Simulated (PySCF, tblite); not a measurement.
# O2 (triplet): changes of charge, EPR parameters

Wanted: changes of charge, EPR parameters for O2 (triplet) (`[O][O]`).

Programs: tblite 0.8.0 and PySCF 2.14.0, with routines of our own; each step states its level. All values are computed. Atoms count from 0.

**Experimental background.**

A printed reference work, monograph reports, for the gas of O2: ionisation energy 12.3 eV (vertical).

The runs below are set against these values where they give the same quantity.

## (1) The starting structure

2 atoms, charge 0, multiplicity 3; geometry from: start built from the parent or by distance geometry.

## (2) Geometry optimisation with GFN2-xTB

What the job is given:

```
{"job": {"kind": "relax", "xc": "GFN2-xTB", "basis": "xTB"}, "charge": 0, "multiplicity": 3}
O      0.669200    -0.006100    -0.005300
O     -0.663700     0.008700    -0.023000
```

The run is started by

```sh
$ OMP_NUM_THREADS=1 python redox_run.py task.json out
```

This one command runs all jobs of the session in turn.

What it wrote:

```text
step      E/eV     max force
  0    -214.61961    6.604
  1    -214.88959    6.330
  2    -215.05512    1.935
  3    -215.08089    0.413
  4    -215.08201    0.038
  5    -215.08202    0.001
```

Along the way:

| step | energy from step 0 (eV) | largest force (eV/Å) |
| --- | --- | --- |
| 0 | 0.0000 | 6.6040 |
| 1 | -0.2700 | 6.3299 |
| 2 | -0.4355 | 1.9353 |
| 3 | -0.4613 | 0.4131 |
| 4 | -0.4624 | 0.0380 |
| 5 | -0.4624 | 0.0010 |

The bond:

| bond | before (Å) | after (Å) | change (Å) |
| --- | --- | --- | --- |
| O0–O1 | 1.333 | 1.210 | -0.123 |

The end geometry stands in the next job.

## (3) Vibrational analysis with GFN2-xTB

What the job is given:

```
{"job": {"kind": "ir", "xc": "GFN2-xTB", "basis": "xTB"}, "charge": 0, "multiplicity": 3}
O      0.607577    -0.005434    -0.006102
O     -0.602063     0.007971    -0.022195
```

What it wrote:

```text
mode    cm-1     km/mol
  1    1629.2      0.00
ZPE 9.745  H(298)-E 18.428  G(298)-E -42.723 kJ/mol  S 205.10 J/(mol K)
```

The strongest bands and the atoms that carry them (share of the mass-weighted mode):

| cm⁻¹ | km/mol | atoms |
| --- | --- | --- |
| 1629 | 0.0 | O0 50 %, O1 50 % |

## (4) Geometry optimisation at PBE0-D3(BJ)/ma-def2-SVP

What the job is given:

```
{"job": {"xc": "PBE0", "basis": "ma-def2-SVP", "d3": "d3bj", "grid": 1, "kind": "geom"}, "charge": 0, "multiplicity": 3}
O      0.607577    -0.005434    -0.006102
O     -0.602063     0.007971    -0.022195
```

What it wrote:

```text
step   0  E = -150.05871950  max force = 0.033538
step   1  E = -150.05937970  max force = 0.000144
step   2  E = -150.05937970  max force = 0.000054
optimisation converged
```

Wall time 0.61 s (1 thread of AMD EPYC 9R45, shared host).

The steps of the relaxation:

| step | energy from step 0 (eV) | largest force component (eV/Å) |
| --- | --- | --- |
| 0 | 0.0000 | 1.7246 |
| 1 | -0.0180 | 0.0074 |
| 2 | -0.0180 | 0.0028 |

The bond:

| bond | before (Å) | after (Å) | change (Å) |
| --- | --- | --- | --- |
| O0–O1 | 1.210 | 1.189 | -0.021 |

The next job starts from the end point, and lists it.

| at the end point | value |
| --- | --- |
| point group (found at 0.08 Å tolerance) | Dinfh |
| rotational constants (GHz, main isotopes) | 44.678, 44.678 |
| dipole moment (D) | 0.00 |
| ⟨S²⟩ | 2.009 |

## (5) Harmonic vibrations (O₂ (triplet)): PBE0-D3(BJ)/ma-def2-SVP

What the job is given:

```
{"job": {"xc": "PBE0", "basis": "ma-def2-SVP", "d3": "d3bj", "grid": 2, "kind": "hessian"}, "charge": 0, "multiplicity": 3}
O      0.576795     0.088729    -0.142320
O     -0.571279    -0.086192     0.114023
```

What it wrote:

```text
coarse grid: 2176 points
cycle   1  E = -150.0141043049  dE =  2.212e-01  |g| = 1.726e-01  |ddm| = 1.238e+00
cycle   2  E = -150.0246232905  dE = -1.052e-02  |g| = 8.040e-02  |ddm| = 1.999e-01
cycle   3  E = -150.0268440662  dE = -2.221e-03  |g| = 1.795e-02  |ddm| = 5.886e-02
cycle   4  E = -150.0270029160  dE = -1.588e-04  |g| = 6.181e-03  |ddm| = 2.289e-02
cycle   5  E = -150.0270216613  dE = -1.875e-05  |g| = 3.475e-04  |ddm| = 5.816e-03
cycle   6  E = -150.0270217614  dE = -1.000e-07  |g| = 1.558e-05  |ddm| = 7.101e-04
final grid: 22416 points
cycle   7  E = -150.0593820214  dE = -7.014e-06  |g| = 2.381e-03  |ddm| = 9.793e-03
cycle   8  E = -150.0593830483  dE = -1.027e-06  |g| = 1.839e-03  |ddm| = 3.279e-03
cycle   9  E = -150.0593844122  dE = -1.364e-06  |g| = 6.295e-05  |ddm| = 1.461e-03
cycle  10  E = -150.0593844144  dE = -2.229e-09  |g| = 1.875e-05  |ddm| = 6.715e-05
cycle  11  E = -150.0593844146  dE = -2.171e-10  |g| = 1.335e-06  |ddm| = 2.436e-05
cycle  12  E = -150.0593844146  dE = -1.307e-12  |g| = 1.133e-07  |ddm| = 2.507e-06
converged SCF energy = -150.0593844146

mode    cm-1
  1    1755.0
ZPE 10.497  H(298)-E 19.178  G(298)-E -41.886 kJ/mol  S 204.81 J/(mol K)
```

It took 1.8 s on 1 thread of AMD EPYC 9R45, shared host.

Zero-point energy 10.50 kJ/mol (xTB gave 9.74).

## (6) Single point (O₂ (triplet)): wB97X-D3(BJ)/ma-def2-TZVP

Geometry: PBE0-D3(BJ)/ma-def2-SVP.

What the job is given:

```
{"job": {"kind": "sp", "xc": "wB97X", "basis": "ma-def2-TZVP", "d3": "d3bj", "grid": 2}, "charge": 0, "multiplicity": 3}
O      0.576795     0.088729    -0.142320
O     -0.571279    -0.086192     0.114023
```

What it wrote:

```text
coarse grid: 2176 points
cycle   1  E = -150.3806207877  dE =  1.313e-01  |g| = 2.277e-01  |ddm| = 9.509e-01
cycle   2  E = -150.3988358303  dE = -1.822e-02  |g| = 9.295e-02  |ddm| = 1.800e-01
cycle   3  E = -150.4012371446  dE = -2.401e-03  |g| = 1.753e-02  |ddm| = 4.896e-02
cycle   4  E = -150.4014203557  dE = -1.832e-04  |g| = 6.513e-03  |ddm| = 1.810e-02
cycle   5  E = -150.4014425504  dE = -2.219e-05  |g| = 9.190e-04  |ddm| = 5.603e-03
cycle   6  E = -150.4014434998  dE = -9.494e-07  |g| = 9.293e-05  |ddm| = 1.943e-03
final grid: 22416 points
cycle   7  E = -150.4076049052  dE = -1.401e-05  |g| = 2.236e-03  |ddm| = 1.171e-02
cycle   8  E = -150.4076059266  dE = -1.021e-06  |g| = 1.148e-03  |ddm| = 1.662e-03
cycle   9  E = -150.4076063050  dE = -3.784e-07  |g| = 1.051e-04  |ddm| = 5.749e-04
cycle  10  E = -150.4076063127  dE = -7.771e-09  |g| = 2.344e-05  |ddm| = 1.236e-04
converged SCF energy = -150.4076063127
```

It took 0.56 s on 1 thread of AMD EPYC 9R45, shared host.

The fields below are evaluated on a grid from the run's orbitals.


| orbital | energy (eV) | lies on |
| --- | --- | --- |
| HOMO | -11.45 | O0, O1 about 50 % each |
| LUMO | -0.40 | O0, O1 about 50 % each |

ELF in a plane through or near 2 of the atoms.

Ten even steps from ' ' (0.00) to '@' (0.89):
```
                                                        
                                                        
                                                        
                  ....            ....                  
                ..::::..        ..::::..                
            ..::==++++==::    ::--++++==::..            
            ::==####%%**++::::++##%%####==::            
          ..==++%%@@@@@@%%==++%%@@@@@@%%++==..          
          ..==**@@@@%%############@@@@@@**==..          
          ..++##@@@@--++::%%%%++**++@@@@##++..          
          ..++##@@@@--==::%%%%--==--@@@@##++..          
          ..==**@@@@@@########%%%%@@@@@@**==..          
          ..==++%%@@@@@@%%====##@@@@@@%%++==..          
            ::==####%%##++::::++**%%####==::            
            ..::==++++--::    ::--++++==::..            
                ..::::..        ..::::..                
                  ....            ....                  
                                                        
                                                        
                                                        
```
The map spans 6.4 Å across and 5.2 Å up, centred on the molecule. Atoms in the plane (x, y in Å): O0 (0.6, 0.0), O1 (-0.6, 0.0).

On the surface of density 0.002 e/bohr³ the electrostatic potential runs from 0.00 to 0.49 V.

The spin density lies nearest to O0, O1 about 50 % each.

## (7) Single point (O2+ (doublet)): wB97X-D3(BJ)/ma-def2-TZVP

Geometry: PBE0-D3(BJ)/ma-def2-SVP, that of another charge or spin state.

What the job is given:

```
{"job": {"kind": "sp", "xc": "wB97X", "basis": "ma-def2-TZVP", "d3": "d3bj", "grid": 2}, "charge": 1, "multiplicity": 2}
O      0.576795     0.088729    -0.142320
O     -0.571279    -0.086192     0.114023
```

What it wrote:

```text
coarse grid: 2176 points
cycle   1  E = -149.8318922258  dE =  6.800e-01  |g| = 4.825e-01  |ddm| = 9.444e-01
cycle   2  E = -149.9174279668  dE = -8.554e-02  |g| = 2.272e-01  |ddm| = 3.777e-01
cycle   3  E = -149.9307134345  dE = -1.329e-02  |g| = 1.727e-02  |ddm| = 9.998e-02
cycle   4  E = -149.9308491378  dE = -1.357e-04  |g| = 2.584e-03  |ddm| = 1.921e-02
cycle   5  E = -149.9308539371  dE = -4.799e-06  |g| = 5.995e-04  |ddm| = 3.687e-03
final grid: 22416 points
cycle   6  E = -149.9372386442  dE = -1.619e-05  |g| = 2.128e-03  |ddm| = 1.367e-02
cycle   7  E = -149.9372395487  dE = -9.045e-07  |g| = 7.526e-04  |ddm| = 1.244e-03
cycle   8  E = -149.9372396922  dE = -1.435e-07  |g| = 5.050e-05  |ddm| = 3.796e-04
cycle   9  E = -149.9372396935  dE = -1.272e-09  |g| = 8.880e-06  |ddm| = 3.875e-05
converged SCF energy = -149.9372396935
```

It took 0.34 s on 1 thread of AMD EPYC 9R45, shared host.

## (8) Relaxing the molecule with GFN2-xTB

This step treats O₂+ (doublet), labelled `O=[O+]` (the label fixes atoms and charge, not where charge and spin sit).

What the job is given:

```
{"job": {"kind": "relax", "xc": "GFN2-xTB", "basis": "xTB"}, "charge": 1, "multiplicity": 2}
O      0.593000     0.082600    -0.147600
O     -0.582000    -0.077500     0.091000
```

What it wrote:

```text
step      E/eV     max force
  0    -197.68020    8.724
  1    -196.61030   28.016
  2    -198.09352    4.957
  3    -198.20039    2.434
  4    -198.22754    0.565
  5    -198.22887    0.047
  6    -198.22888    0.001
```

The steps of the relaxation: (the energy doesn't fall at every step)

| step | energy from step 0 (eV) | largest force (eV/Å) |
| --- | --- | --- |
| 0 | 0.0000 | 8.7238 |
| 1 | 1.0699 | 28.0160 |
| 2 | -0.4133 | 4.9569 |
| 3 | -0.5202 | 2.4336 |
| 4 | -0.5473 | 0.5653 |
| 5 | -0.5487 | 0.0473 |
| 6 | -0.5487 | 0.0010 |

The bond:

| bond | before (Å) | after (Å) | change (Å) |
| --- | --- | --- | --- |
| O0–O1 | 1.210 | 1.099 | -0.110 |

The final coordinates are the input of the step that follows.

## (9) Vibrational analysis with GFN2-xTB

What the job is given:

```
{"job": {"kind": "ir", "xc": "GFN2-xTB", "basis": "xTB"}, "charge": 1, "multiplicity": 2}
O      0.539358     0.075295    -0.136701
O     -0.528329    -0.070222     0.080107
```

What it wrote:

```text
mode    cm-1     km/mol
  1    1987.3      0.00
ZPE 11.887  H(298)-E 20.565  G(298)-E -40.818 kJ/mol  S 205.88 J/(mol K)
```

The strongest bands and the atoms that carry them (share of the mass-weighted mode):

| cm⁻¹ | km/mol | atoms |
| --- | --- | --- |
| 1987 | 0.0 | O0 50 %, O1 50 % |

## (10) Relaxing the molecule at PBE0-D3(BJ)/ma-def2-SVP

This step treats O2+ (doublet), labelled `O=[O+]` (the label fixes atoms and charge, not where charge and spin sit).

What the job is given:

```
{"job": {"xc": "PBE0", "basis": "ma-def2-SVP", "d3": "d3bj", "grid": 1, "kind": "geom"}, "charge": 1, "multiplicity": 2}
O      0.539358     0.075295    -0.136701
O     -0.528329    -0.070222     0.080107
```

What it wrote:

```text
step   0  E = -149.59633179  max force = 0.001985
step   1  E = -149.59633311  max force = 0.000345
step   2  E = -149.59633312  max force = 0.000202
optimisation converged
```

Run time: 0.5 s. Hardware: 1 thread of AMD EPYC 9R45, shared host.

Step by step:

| step | energy from step 0 (eV) | largest force component (eV/Å) |
| --- | --- | --- |
| 0 | 0.0000 | 0.1021 |
| 1 | 0.0000 | 0.0177 |
| 2 | 0.0000 | 0.0104 |

The bond:

| bond | before (Å) | after (Å) | change (Å) |
| --- | --- | --- | --- |
| O0–O1 | 1.099 | 1.098 | -0.001 |

The final coordinates are the input of the step that follows.

| at the end point | value |
| --- | --- |
| point group (found at 0.08 Å tolerance) | Dinfh |
| rotational constants (GHz, main isotopes) | 52.383, 52.383 |
| ⟨S²⟩ | 0.752 |

## (11) Harmonic vibrations (O2+ (doublet), O=[O+]): PBE0-D3(BJ)/ma-def2-SVP

What the job is given:

```
{"job": {"xc": "PBE0", "basis": "ma-def2-SVP", "d3": "d3bj", "grid": 2, "kind": "hessian"}, "charge": 1, "multiplicity": 2}
O      0.539381     0.076273    -0.133822
O     -0.528352    -0.071200     0.077228
```

What it wrote:

```text
coarse grid: 2176 points
cycle   1  E = -149.4941645940  dE =  9.851e-01  |g| = 4.006e-01  |ddm| = 1.301e+00
cycle   2  E = -149.5464679491  dE = -5.230e-02  |g| = 2.178e-01  |ddm| = 4.997e-01
cycle   3  E = -149.5646411473  dE = -1.817e-02  |g| = 7.114e-03  |ddm| = 1.717e-01
cycle   4  E = -149.5646743745  dE = -3.323e-05  |g| = 1.134e-03  |ddm| = 1.038e-02
cycle   5  E = -149.5646751260  dE = -7.515e-07  |g| = 2.687e-04  |ddm| = 1.483e-03
final grid: 22416 points
cycle   6  E = -149.5963411634  dE = -7.005e-06  |g| = 1.863e-03  |ddm| = 9.935e-03
cycle   7  E = -149.5963421921  dE = -1.029e-06  |g| = 9.692e-04  |ddm| = 2.457e-03
cycle   8  E = -149.5963425634  dE = -3.712e-07  |g| = 3.960e-05  |ddm| = 8.589e-04
cycle   9  E = -149.5963425639  dE = -5.612e-10  |g| = 7.108e-06  |ddm| = 3.189e-05
cycle  10  E = -149.5963425640  dE = -3.084e-11  |g| = 3.644e-07  |ddm| = 9.437e-06
converged SCF energy = -149.5963425640

mode    cm-1
  1    2204.9
ZPE 13.188  H(298)-E 21.865  G(298)-E -39.513 kJ/mol  S 205.86 J/(mol K)
```

Wall time 1.8 s (1 thread of AMD EPYC 9R45, shared host).

Zero-point energy 13.19 kJ/mol (xTB gave 11.89).

## (12) Single point (O₂ (triplet)): wB97X-D3(BJ)/ma-def2-TZVP

Geometry: PBE0-D3(BJ)/ma-def2-SVP, that of another charge or spin state.

What the job is given:

```
{"job": {"kind": "sp", "xc": "wB97X", "basis": "ma-def2-TZVP", "d3": "d3bj", "grid": 2}, "charge": 0, "multiplicity": 3}
O      0.539381     0.076273    -0.133822
O     -0.528352    -0.071200     0.077228
```

What it wrote:

```text
coarse grid: 2176 points
cycle   1  E = -150.3637928734  dE =  4.243e-01  |g| = 2.213e-01  |ddm| = 1.012e+00
cycle   2  E = -150.3810008175  dE = -1.721e-02  |g| = 8.089e-02  |ddm| = 1.965e-01
cycle   3  E = -150.3826745299  dE = -1.674e-03  |g| = 1.588e-02  |ddm| = 5.038e-02
cycle   4  E = -150.3828142443  dE = -1.397e-04  |g| = 6.494e-03  |ddm| = 1.889e-02
cycle   5  E = -150.3828331938  dE = -1.895e-05  |g| = 8.828e-04  |ddm| = 5.572e-03
cycle   6  E = -150.3828341115  dE = -9.177e-07  |g| = 1.009e-04  |ddm| = 2.260e-03
final grid: 22416 points
cycle   7  E = -150.3884095404  dE = -1.091e-05  |g| = 2.010e-03  |ddm| = 1.505e-02
cycle   8  E = -150.3884103160  dE = -7.756e-07  |g| = 1.044e-03  |ddm| = 1.658e-03
cycle   9  E = -150.3884106227  dE = -3.067e-07  |g| = 9.198e-05  |ddm| = 5.448e-04
cycle  10  E = -150.3884106283  dE = -5.584e-09  |g| = 2.327e-05  |ddm| = 1.154e-04
converged SCF energy = -150.3884106283
```

Run time: 0.38 s. Hardware: 1 thread of AMD EPYC 9R45, shared host.

## (13) Single point (O₂+ (doublet), O=[O+]): wB97X-D3(BJ)/ma-def2-TZVP

Geometry: PBE0-D3(BJ)/ma-def2-SVP.

What the job is given:

```
{"job": {"kind": "sp", "xc": "wB97X", "basis": "ma-def2-TZVP", "d3": "d3bj", "grid": 2}, "charge": 1, "multiplicity": 2}
O      0.539381     0.076273    -0.133822
O     -0.528352    -0.071200     0.077228
```

What it wrote:

```text
coarse grid: 2176 points
cycle   1  E = -149.8562406925  dE =  9.319e-01  |g| = 4.641e-01  |ddm| = 9.874e-01
cycle   2  E = -149.9345960645  dE = -7.836e-02  |g| = 2.193e-01  |ddm| = 3.826e-01
cycle   3  E = -149.9466424525  dE = -1.205e-02  |g| = 1.661e-02  |ddm| = 9.822e-02
cycle   4  E = -149.9467660737  dE = -1.236e-04  |g| = 2.440e-03  |ddm| = 2.196e-02
cycle   5  E = -149.9467702431  dE = -4.169e-06  |g| = 5.539e-04  |ddm| = 4.160e-03
final grid: 22416 points
cycle   6  E = -149.9524370099  dE = -1.270e-05  |g| = 1.876e-03  |ddm| = 1.771e-02
cycle   7  E = -149.9524376652  dE = -6.554e-07  |g| = 6.512e-04  |ddm| = 1.189e-03
cycle   8  E = -149.9524377699  dE = -1.047e-07  |g| = 4.238e-05  |ddm| = 3.397e-04
cycle   9  E = -149.9524377706  dE = -7.344e-10  |g| = 8.001e-06  |ddm| = 3.296e-05
converged SCF energy = -149.9524377706
```

Wall time 0.56 s (1 thread of AMD EPYC 9R45, shared host).

## (14) Single point (O2 (triplet)): wB97X-D3(BJ)/ma-def2-TZVP in acetonitrile

Geometry: PBE0-D3(BJ)/ma-def2-SVP.

What the job is given:

```
{"job": {"kind": "sp", "xc": "wB97X", "basis": "ma-def2-TZVP", "d3": "d3bj", "grid": 2, "solvent": "acetonitrile"}, "charge": 0, "multiplicity": 3}
O      0.576795     0.088729    -0.142320
O     -0.571279    -0.086192     0.114023
```

What it wrote:

```text
final grid: 22416 points
cycle   1  E = -150.4077998154  dE = -4.564e-06  |g| = 8.521e-04  |ddm| = 5.204e-03
cycle   2  E = -150.4078000963  dE = -2.810e-07  |g| = 3.316e-04  |ddm| = 1.345e-03
cycle   3  E = -150.4078001339  dE = -3.764e-08  |g| = 7.107e-05  |ddm| = 2.729e-04
cycle   4  E = -150.4078001374  dE = -3.423e-09  |g| = 1.792e-05  |ddm| = 1.502e-04
converged SCF energy = -150.4078001374
```

Wall time 0.29 s (1 thread of AMD EPYC 9R45, shared host).

## (15) Single point (O2+ (doublet), O=[O+]): wB97X-D3(BJ)/ma-def2-TZVP in acetonitrile

Geometry: PBE0-D3(BJ)/ma-def2-SVP.

What the job is given:

```
{"job": {"kind": "sp", "xc": "wB97X", "basis": "ma-def2-TZVP", "d3": "d3bj", "grid": 2, "solvent": "acetonitrile"}, "charge": 1, "multiplicity": 2}
O      0.539381     0.076273    -0.133822
O     -0.528352    -0.071200     0.077228
```

What it wrote:

```text
final grid: 22416 points
cycle   1  E = -150.0798277467  dE = -7.920e-05  |g| = 2.962e-03  |ddm| = 2.715e-02
cycle   2  E = -150.0798312147  dE = -3.468e-06  |g| = 7.986e-04  |ddm| = 5.339e-03
cycle   3  E = -150.0798314519  dE = -2.372e-07  |g| = 1.700e-04  |ddm| = 9.230e-04
cycle   4  E = -150.0798314701  dE = -1.813e-08  |g| = 2.852e-05  |ddm| = 4.326e-04
cycle   5  E = -150.0798314704  dE = -3.227e-10  |g| = 3.804e-06  |ddm| = 3.239e-05
converged SCF energy = -150.0798314704
```

Wall time 0.32 s (1 thread of AMD EPYC 9R45, shared host).

## (16) Single point (O₂+ (quartet)): wB97X-D3(BJ)/ma-def2-TZVP

Geometry: PBE0-D3(BJ)/ma-def2-SVP, that of another charge or spin state.

What the job is given:

```
{"job": {"kind": "sp", "xc": "wB97X", "basis": "ma-def2-TZVP", "d3": "d3bj", "grid": 2}, "charge": 1, "multiplicity": 4}
O      0.576795     0.088729    -0.142320
O     -0.571279    -0.086192     0.114023
```

What it wrote:

```text
coarse grid: 2176 points
cycle   1  E = -149.6143049746  dE =  8.976e-01  |g| = 4.926e-01  |ddm| = 1.006e+00
cycle   2  E = -149.7055992374  dE = -9.129e-02  |g| = 2.545e-01  |ddm| = 4.244e-01
cycle   3  E = -149.7228249240  dE = -1.723e-02  |g| = 2.344e-02  |ddm| = 1.113e-01
cycle   4  E = -149.7231572417  dE = -3.323e-04  |g| = 4.172e-03  |ddm| = 3.101e-02
cycle   5  E = -149.7231695069  dE = -1.227e-05  |g| = 6.423e-04  |ddm| = 5.473e-03
cycle   6  E = -149.7231697803  dE = -2.734e-07  |g| = 1.351e-04  |ddm| = 8.396e-04
final grid: 22416 points
cycle   7  E = -149.7288310527  dE = -1.368e-05  |g| = 1.693e-03  |ddm| = 1.121e-02
cycle   8  E = -149.7288317162  dE = -6.635e-07  |g| = 6.040e-04  |ddm| = 1.050e-03
cycle   9  E = -149.7288318218  dE = -1.055e-07  |g| = 1.043e-04  |ddm| = 3.164e-04
cycle  10  E = -149.7288318277  dE = -5.948e-09  |g| = 1.477e-05  |ddm| = 8.950e-05
converged SCF energy = -149.7288318277
```

It took 0.36 s on 1 thread of AMD EPYC 9R45, shared host.

## (17) Single point (O₂− (doublet)): wB97X-D3(BJ)/ma-def2-TZVP

Geometry: PBE0-D3(BJ)/ma-def2-SVP, that of another charge or spin state.

What the job is given:

```
{"job": {"kind": "sp", "xc": "wB97X", "basis": "ma-def2-TZVP", "d3": "d3bj", "grid": 2}, "charge": -1, "multiplicity": 2}
O      0.576795     0.088729    -0.142320
O     -0.571279    -0.086192     0.114023
```

What it wrote:

```text
coarse grid: 2176 points
cycle   1  E = -150.3182691585  dE =  1.936e-01  |g| = 3.886e-01  |ddm| = 9.573e-01
cycle   2  E = -150.3500259805  dE = -3.176e-02  |g| = 3.693e-01  |ddm| = 9.622e-01
cycle   3  E = -150.3943103718  dE = -4.428e-02  |g| = 3.273e-02  |ddm| = 3.500e-01
cycle   4  E = -150.3947349871  dE = -4.246e-04  |g| = 1.283e-02  |ddm| = 7.362e-02
cycle   5  E = -150.3948388194  dE = -1.038e-04  |g| = 2.086e-03  |ddm| = 3.744e-02
cycle   6  E = -150.3948488723  dE = -1.005e-05  |g| = 6.479e-04  |ddm| = 1.785e-02
cycle   7  E = -150.3948504181  dE = -1.546e-06  |g| = 1.725e-04  |ddm| = 8.826e-03
final grid: 22416 points
cycle   8  E = -150.4012547425  dE = -1.128e-05  |g| = 2.992e-03  |ddm| = 1.262e-02
cycle   9  E = -150.4012552475  dE = -5.050e-07  |g| = 2.678e-03  |ddm| = 5.552e-03
cycle  10  E = -150.4012575900  dE = -2.343e-06  |g| = 8.936e-05  |ddm| = 2.329e-03
cycle  11  E = -150.4012575975  dE = -7.473e-09  |g| = 2.986e-05  |ddm| = 3.250e-04
converged SCF energy = -150.4012575975
```

It took 0.37 s on 1 thread of AMD EPYC 9R45, shared host.

## (18) Relaxing the molecule with GFN2-xTB

This step treats O₂− (doublet), labelled `[O][O-]` (the label fixes atoms and charge, not where charge and spin sit).

What the job is given:

```
{"job": {"kind": "relax", "xc": "GFN2-xTB", "basis": "xTB"}, "charge": -1, "multiplicity": 2}
O      0.593000     0.082600    -0.147600
O     -0.582000    -0.077500     0.091000
```

What it wrote:

```text
step      E/eV     max force
  0    -221.67945    9.970
  1    -221.80845    5.021
  2    -222.17892    2.477
  3    -222.22112    1.976
  4    -222.25370    0.304
  5    -222.25462    0.031
  6    -222.25463    0.001
```

Relaxation path:

| step | energy from step 0 (eV) | largest force (eV/Å) |
| --- | --- | --- |
| 0 | 0.0000 | 9.9705 |
| 1 | -0.1290 | 5.0207 |
| 2 | -0.4995 | 2.4770 |
| 3 | -0.5417 | 1.9755 |
| 4 | -0.5743 | 0.3037 |
| 5 | -0.5752 | 0.0309 |
| 6 | -0.5752 | 0.0010 |

The bond:

| bond | before (Å) | after (Å) | change (Å) |
| --- | --- | --- | --- |
| O0–O1 | 1.210 | 1.341 | +0.132 |

The end geometry stands in the next job.

## (19) Harmonic vibrations with GFN2-xTB

What the job is given:

```
{"job": {"kind": "ir", "xc": "GFN2-xTB", "basis": "xTB"}, "charge": -1, "multiplicity": 2}
O      0.656982     0.091326    -0.160586
O     -0.645953    -0.086253     0.103992
```

What it wrote:

```text
mode    cm-1     km/mol
  1    1312.9      0.00
ZPE 7.853  H(298)-E 16.557  G(298)-E -45.843 kJ/mol  S 209.29 J/(mol K)
```

Which atoms move in the most intense modes:

| cm⁻¹ | km/mol | atoms |
| --- | --- | --- |
| 1313 | 0.0 | O0 50 %, O1 50 % |

(Part 1 of 4 ends here.)
